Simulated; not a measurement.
**CCSDT/STO-3G run of NClO (nitrosyl chloride)**

What is the vertical ionisation energy of NClO (nitrosyl chloride) at CCSDT/STO-3G? 

Program for the calculation: unnamed code.

50 further runs of the same task are left out: 5 that didn't finish, 45 set aside as unsound or not needed.

**What is known from experiment.**

Nitrosyl chloride is a bent triatomic molecule in which nitrogen is the central atom, bonded to oxygen and to chlorine. The properties below refer to the gas and are compiled values from reference works.

The Cl–N–O angle is 113.3° in the r0 structure, which is an effective geometry for the ground vibrational level [6]. The rotational constants of that level are A0 = 2.849 cm⁻¹, B0 = 0.191 cm⁻¹ and C0 = 0.179 cm⁻¹ [6]. Since B0 and C0 differ by only 0.012 cm⁻¹ while A0 is some fifteen times larger, the molecule is a near-prolate asymmetric top. Its total dipole moment is 1.9 D [5], and its first ionisation energy is 10.87 ± 0.01 eV [4].

The enthalpy of formation of the gas from the elements is 51.71 kJ/mol at 298.15 K [1]; a second work lists the standard value as 51.7 kJ/mol [3]. For the ideal gas at 0 K it is 12.83 ± 0.2 kcal/mol [2], or about 54 kJ/mol. The difference of about 2 kJ/mol between the two temperatures is in line with the heat contents involved, as the elements together take up slightly more heat on warming than the compound does. Zero-point motion makes the 0 K enthalpy higher, by roughly 0.7 kcal/mol, than the static energy difference between the molecule and its elements.

Sources

[1] a printed reference work, on standard thermodynamic data of inorganic substances
[2] a printed reference work, on enthalpies of formation of small gas molecules
[3] a printed reference work, on standard thermodynamic properties of inorganic substances
[4] a printed reference work, on gas-phase ionization energies and ion thermochemistry of chlorine compounds
[5] a printed reference work, on dielectric and surface properties of inorganic substances
[6] a printed reference work, on rotational constants and geometry of small molecules

The runs below aren't set against these values.

## 1. Starting point

NClO has 3 atoms, charge 0, and is taken as a singlet. SMILES: `O=NCl`. The shape is that of a PBE0-D4/def2-TZVP optimisation.

Bond lengths: O1–N2 1.127 Å, N2–Cl3 1.944 Å. Angles: O1–N2–Cl3 113.9°.

## 2. A single-point energy at CCSDT/STO-3G

in.yaml reads:

```yaml
basis:
  gaussian: {orbitals: STO-3G}
crystal:
  periodic: [false, false, false]
  atoms:
    - {symbol: O, position_ang: [1.000080, -0.338330, 0.513880]}
    - {symbol: N, position_ang: [0.052050, -0.599550, -0.035840]}
    - {symbol: Cl, position_ang: [-1.052130, 0.937900, -0.478040]}
correlation: {method: ccsdt, frozen_orbitals: {Cl: 5, "N": 1, O: 1}}
accuracy: high
scf: {omitted_lower_state_checks: [cluster_reference, increment]}
```

Command:

```
$ dft run in.yaml --threads 1 --pin off --max-ram 3480MiB --events-out events.jsonl --progress --plain --runs-dir runs
```

Log, cut to the lines that bear on the results:

```text
Warning: RAYON_NUM_THREADS=1 ignored (pool sized by the plan → 1); use --threads N
Functional definition: HF
  name "HF"
[...]
323 factors; integrals over basis functions are off by at most 3.2e-8 eV
[...]
mean field -15838.63034853 eV, -582.0589294991 hartree, gradient 2.7e-8 eV, S^2 0.000000; 0 other end points of the search recorded, 0 dependent functions left out; unrestricted orbitals would lower it
7 core orbitals not correlated: weight in the atoms' cores, before any rotation towards them, 1.000 or more for the frozen orbitals, at most 0.000 for the correlated occupied ones
reference -15838.63034853 eV, -582.0589294991 hartree; 9, 9 occupied and 3, 3 virtual orbitals, 323 factors
second order -4.04631156 eV of doubles, -0.00000000 eV of singles
cycle   1  -4.13670786 eV  change   -9.0e-2 eV  update   1.1e-1
[...]
cycle  29  -4.71662277 eV  change  -3.7e-11 eV  update   1.7e-9
Total energy: -15843.34697129 eV, -582.2322621887 hartree
Checks for a lower state left out: cluster_reference, increment
```

It took 0.4 s on 1 thread of Arm Neoverse V1, shared host.

## 3. The doublet cation, same level

in.yaml reads:

```yaml
crystal:
  periodic: [false, false, false]
  atoms:
    - symbol: O
      position_ang: [1.000080, -0.338330, 0.513880]
    - symbol: N
      position_ang: [0.052050, -0.599550, -0.035840]
    - symbol: Cl
      position_ang: [-1.052130, 0.937900, -0.478040]
basis:
  gaussian:
    orbitals: STO-3G
accuracy: high
correlation:
  method: ccsdt
  frozen_orbitals: {Cl: 5, "N": 1, O: 1}
total_charge: 1
magnetization:
  spin_polarized: true
  initial_magnetization: 1
scf:
  omitted_lower_state_checks: [cluster_reference, increment]
```

Command:

```
$ dft run in.yaml --threads 1 --pin off --max-ram 3480MiB --events-out events.jsonl --progress --plain --runs-dir runs
```

Log, cut to the lines that bear on the results:

```text
Warning: RAYON_NUM_THREADS=1 ignored (pool sized by the plan → 1); use --threads N
[... 2 set-up lines as earlier in the session ...]
[...]
323 factors; integrals over basis functions are off by at most 3.2e-8 eV
[...]
mean field -15829.88485194 eV, -581.7375384274 hartree, gradient 2.5e-8 eV, S^2 1.023858; 18 other end points of the search recorded, 0 dependent functions left out
7 core orbitals not correlated: weight in the atoms' cores, before any rotation towards them, 1.000 or more for the frozen orbitals, at most 0.000 for the correlated occupied ones
reference -15829.88485194 eV, -581.7375384274 hartree; 9, 8 occupied and 3, 4 virtual orbitals, 323 factors
second order -3.74288578 eV of doubles, -0.00000000 eV of singles
cycle   1  -3.84663717 eV  change   -1.0e-1 eV  update   1.1e-1
[...]
cycle  46  -4.85652621 eV  change   9.5e-10 eV  update  8.8e-10
Total energy: -15834.74137815 eV, -581.9160124739 hartree
Checks for a lower state left out: cluster_reference, increment
```

Wall time 2.4 s (1 thread of Arm Neoverse V1, shared host).

## 4. Summary of results

At CCSDT/STO-3G, 7 core orbitals frozen:

| quantity | value |
| --- | --- |
| singlet NClO: total energy | -582.23226 Eh |
| singlet NClO: correlation energy (7 core orbitals frozen) | -173.3 mEh |
| singlet NClO: T1 diagnostic | 0.020 |
| doublet cation: total energy | -581.91601 Eh |
| doublet cation: correlation energy (7 core orbitals frozen) | -178.5 mEh |
| doublet cation: ⟨S²⟩ of the reference determinant | 1.024 |
| doublet cation: T1 diagnostic | 0.070 |
| vertical ionisation energy (to the doublet cation) | 8.606 eV |

Removing an electron at fixed nuclei costs 8.61 eV (198 kcal/mol). In a minimal basis such a difference can be off by several eV, whatever the method. The restricted solution (singlet NClO) is unstable to spin breaking: an unrestricted one lies lower. ⟨S²⟩ (doublet cation) is 1.02 where a pure doublet has 0.75: the reference is spin-contaminated. The T1 diagnostic (doublet cation) of 0.070 is above the customary mark for such species, so a single reference may not serve.
